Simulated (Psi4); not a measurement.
**SiH3Br (SiBrH3): revPBE/cc-pVTZ**

What is the energy change on altering one bond length of SiH3Br (SiBrH3) at revPBE/cc-pVTZ? 

The calculation is run with Psi4 1.11.

2 further runs of the same task are left out: 2 that didn't finish.

**What is known from experiment.**

All values here refer to gaseous SiH₃Br and are taken from reference compilations.

Microwave spectroscopy gives the Si–Br bond length. One compilation lists 2.210 Å [4]; another lists 2.209 Å [3], an old value that is labelled as an equilibrium length but is probably an effective one. An effective length includes zero-point motion and would normally exceed the minimum-energy distance by a few thousandths of an ångström, more than the difference between the two entries.

Four of the molecule's six fundamentals, all from vibrational spectroscopy, are given here. The two Si–H stretches nearly coincide, with the symmetric ν₁ (a₁) at 2200 cm⁻¹ and the degenerate ν₄ (e) at 2196 cm⁻¹ [2]. The symmetric SiH₃ deformation ν₂ (a₁) lies at 930 cm⁻¹, and the Si–Br stretch ν₃ (a₁) at 430 cm⁻¹ [2]. These are observed transitions, not harmonic frequencies. Anharmonicity matters most for the Si–H stretches, whose harmonic wavenumbers lie higher by roughly 80 cm⁻¹, far more than the separation of ν₁ and ν₄.

Gas-phase measurement of the electric dipole moment gives a total of 1.33 ± 0.03 D [1].

Photoelectron spectroscopy of the gas gives a Si 2p binding energy of 108.0 eV [5], quoted as one energy for the 2p level as a whole.

Sources

[1] a printed reference work, on gas-phase electric dipole moments of inorganic molecules
[2] a printed reference work, on vibrational frequencies of small polyatomic molecules
[3] a printed reference work, on microwave rotational spectra and molecular bond lengths
[4] a printed reference work, on gas-phase molecular structures of inorganic molecules
[5] a printed reference work, on core-level binding energies from photoelectron spectroscopy

This is context; the session makes no direct comparison.

## 1. Starting point

SiH3Br: 5 atoms, total charge 0, spin state singlet. SMILES: `[H][Si]([H])([H])Br`. Geometry: relaxed at GFN2-xTB.

Bond lengths: Si1–Br2 2.210 Å, Si1–H3 1.454 Å, Si1–H4 1.454 Å, Si1–H5 1.453 Å. Angles: Br2–Si1–H3 105.6°, Br2–Si1–H4 105.6°, Br2–Si1–H5 105.7°, H3–Si1–H4 113.0°, H3–Si1–H5 113.0°, H4–Si1–H5 113.0°.

## 2. Energy and forces at revPBE/cc-pVTZ

File job.inp:

```
memory 1600 MB

molecule {
  0 1
  Si
  Br 1 r2
  H 1 r3 2 a3
  H 1 r4 3 a4 2 d4
  H 1 r5 4 a5 3 d5

  r2 = 2.210396
  r3 = 1.453598
  a3 = 105.55095
  r4 = 1.45351
  a4 = 113.03313
  d4 = 114.95651
  r5 = 1.453458
  a5 = 113.04727
  d5 = -130.02974
  units angstrom
  symmetry c1
  no_reorient
  no_com
}

set basis cc-pVTZ
set puream true
set e_convergence 1e-09
set d_convergence 1e-08
set scf_type pk
set dft_radial_points 99
set dft_spherical_points 590

energy_value, wavefunction = gradient('revpbe', return_wfn=True)
```

Launch:

```sh
$ psi4 job.inp job.out -n 1
```

job.out:

```text
[...]
  Running in c1 symmetry.
[...]
  Nuclear repulsion =  152.061522797583905
[...]
  Multiplicity = 1
[...]
  Nalpha       = 26
  Nbeta        = 26
[...]
    Number of basis functions: 119
[...]
   @RKS iter   1: -2864.93601965164362   -1.23516e+00   1.05022e-02 ADIIS/DIIS
[...]
   @RKS iter  10: -2865.25593047964958   -1.81899e-11   7.48897e-09 DIIS
[...]
    Orbital Energies [Eh]
    ---------------------
    Doubly Occupied:
       1A   -481.039918     2A    -65.471245     3A    -61.820877
       4A    -55.725520     5A    -55.723045     6A    -55.723044
       7A     -8.412178     8A     -6.283398     9A     -6.275597
      10A     -6.275594    11A     -5.091760    12A     -3.499776
      13A     -3.495313    14A     -3.495312    15A     -2.484857
      16A     -2.482676    17A     -2.482674    18A     -2.476871
      19A     -2.476871    20A     -0.710512    21A     -0.500893
      22A     -0.344202    23A     -0.344169    24A     -0.331274
      25A     -0.259553    26A     -0.259518
[...]
  @RKS Final Energy: -2865.25593047964958
   => Energetics <=
    Nuclear Repulsion Energy =            152.0615227975839048
    One-Electron Energy =               -4288.2096183457952066
    Two-Electron Energy =                1383.9598255039911692
    DFT Exchange-Correlation Energy =    -113.0676604354294881
    Empirical Dispersion Energy =           0.0000000000000000
    VV10 Nonlocal Energy =                  0.0000000000000000
    Total Energy =                      -2865.2559304796495780
[...]
 Multipole Moments:
 ------------------------------------------------------------------------------------
     Multipole            Electronic (a.u.)      Nuclear  (a.u.)        Total (a.u.)
 ------------------------------------------------------------------------------------
 L = 1.  Multiply by 2.5417464519 to convert [e a0] to [Debye]
 Dipole X            :          0.0009348           -0.0007254            0.0002094
 Dipole Y            :         -0.0017557            0.0013781           -0.0003775
 Dipole Z            :         10.3265658          -10.9110437           -0.5844780
 Magnitude           :                                                    0.5844781
[...]
  -Total Gradient:
     Atom            X                  Y                   Z
    ------   -----------------  -----------------  -----------------
       1        0.000045879073    -0.000097426495    -0.009090741866
       2       -0.000019204088     0.000043856692    -0.015900778072
       3       -0.000009552047    -0.013177196142     0.008347700418
       4        0.011440333711     0.006610741415     0.008326948100
       5       -0.011457425404     0.006619271885     0.008315083399
[...]
```

Wall time 3.9 min (1 thread of Intel Xeon Platinum 8259CL at 2.50GHz (Skylake/Cascade Lake), shared host); peak memory 1.5 GiB.

## 3. The distorted shape

File brh3si.inp:

```
memory 1.6 GB

molecule {
  Si     0.835903     1.454714     0.271930
  Br     0.850733     1.433084     2.482170
  H      2.233633     1.463734    -0.127090
  H      0.129673     2.668614    -0.102740
  H     -0.699650    -1.208820    -0.606880
  symmetry c1
  no_reorient
  no_com
}

set {
  reference            rks
  puream               true
  e_convergence        1e-09
  d_convergence        1e-08
  scf_type             pk
  dft_radial_points    99
  dft_spherical_points 590
}

E, wfn = gradient('revpbe/cc-pVTZ', return_wfn=True)
oeprop(wfn, 'DIPOLE', 'MAYER_INDICES', 'QUADRUPOLE', title='REVPBE')
```

Launch:

```sh
$ psi4 -n 1 brh3si.inp brh3si.out
```

brh3si.out (excerpt; [...] marks lines left out):

```text
[...]
  Running in c1 symmetry.
[...]
  Nuclear repulsion =  147.099429402701475
[...]
  Multiplicity = 1
[...]
  Nalpha       = 26
  Nbeta        = 26
[...]
    Number of basis functions: 119
[...]
   @RKS iter   1: -2864.69916337287032   -1.16212e+00   1.07686e-02 ADIIS/DIIS
[...]
   @RKS iter  16: -2865.11242612683691   -5.45697e-12   3.87798e-09 DIIS
[...]
  @RKS Final Energy: -2865.11242612683691
   => Energetics <=
    Nuclear Repulsion Energy =            147.0994294027014746
    One-Electron Energy =               -4276.9376906153092932
    Two-Electron Energy =                1377.6183579955950336
    DFT Exchange-Correlation Energy =    -112.8925229098238106
    Empirical Dispersion Energy =           0.0000000000000000
    VV10 Nonlocal Energy =                  0.0000000000000000
    Total Energy =                      -2865.1124261268369082
[...]
  -Total Gradient:
     Atom            X                  Y                   Z
    ------   -----------------  -----------------  -----------------
       1        0.015881663609     0.027962022571    -0.004557687506
       2        0.001092223830     0.002009347134    -0.007332723465
       3       -0.013921205970     0.003368061635     0.009137683835
       4        0.010135586038    -0.010430169660     0.008824820798
       5       -0.013188696924    -0.022909890096    -0.006078010290
[...]
 Multipole Moments:
 ------------------------------------------------------------------------------------
     Multipole            Electronic (a.u.)      Nuclear  (a.u.)        Total (a.u.)
 ------------------------------------------------------------------------------------
 L = 1.  Multiply by 2.5417464519 to convert [e a0] to [Debye]
 Dipole X            :        -81.1006293           81.5264757            0.4258464
 Dipole Y            :       -138.0505063          138.7955916            0.7450853
 Dipole Z            :       -169.8226602          169.7848248           -0.0378354
 Magnitude           :                                                    0.8590278
 L = 2.  Multiply by 1.3450342976 to convert [e a0^2] to [Debye ang]
 Quadrupole XX       :       -170.0365656          145.0168269          -25.0197387
 Quadrupole XY       :       -228.4403886          229.1061443            0.6657557
[...]
```

Run time: 4 min. Hardware: 1 thread of Intel Xeon Platinum 8259CL at 2.50GHz (Skylake/Cascade Lake), shared host; peak memory 1.5 GiB.

## 4. Outcome

At revPBE/cc-pVTZ:

| quantity | value |
| --- | --- |
| first shape: total energy | -2865.25593 Eh |
| first shape: dipole moment | 1.49 D |
| first shape: HOMO energy | -7.06 eV |
| first shape: LUMO energy | -1.09 eV |
| first shape: HOMO–LUMO gap | 5.98 eV |
| first shape: largest force on an atom | 0.818 eV/Å |
| distorted shape: total energy | -2865.11243 Eh |
| distorted shape: dipole moment | 2.18 D |
| distorted shape: HOMO energy | -5.90 eV |
| distorted shape: LUMO energy | -4.54 eV |
| distorted shape: HOMO–LUMO gap | 1.36 eV |
| distorted shape: largest force on an atom | 1.670 eV/Å |
| energy change with the Si1–H5 bond stretched from 1.453 to 3.198 Å | 3.905 eV |

One bond (distorted shape) is far stretched, which a spin-restricted single reference describes badly; a broken-symmetry solution may lie lower. With the Si1–H5 bond stretched from 1.453 to 3.198 Å the energy rises by 3.90 eV (377 kJ/mol). The first shape isn't relaxed at this level, so the change isn't measured from a minimum. A restricted reference can't describe the breaking bond well at this length. The largest force (first shape) is 0.82 eV/Å: the shape isn't a stationary point for this species at this level.
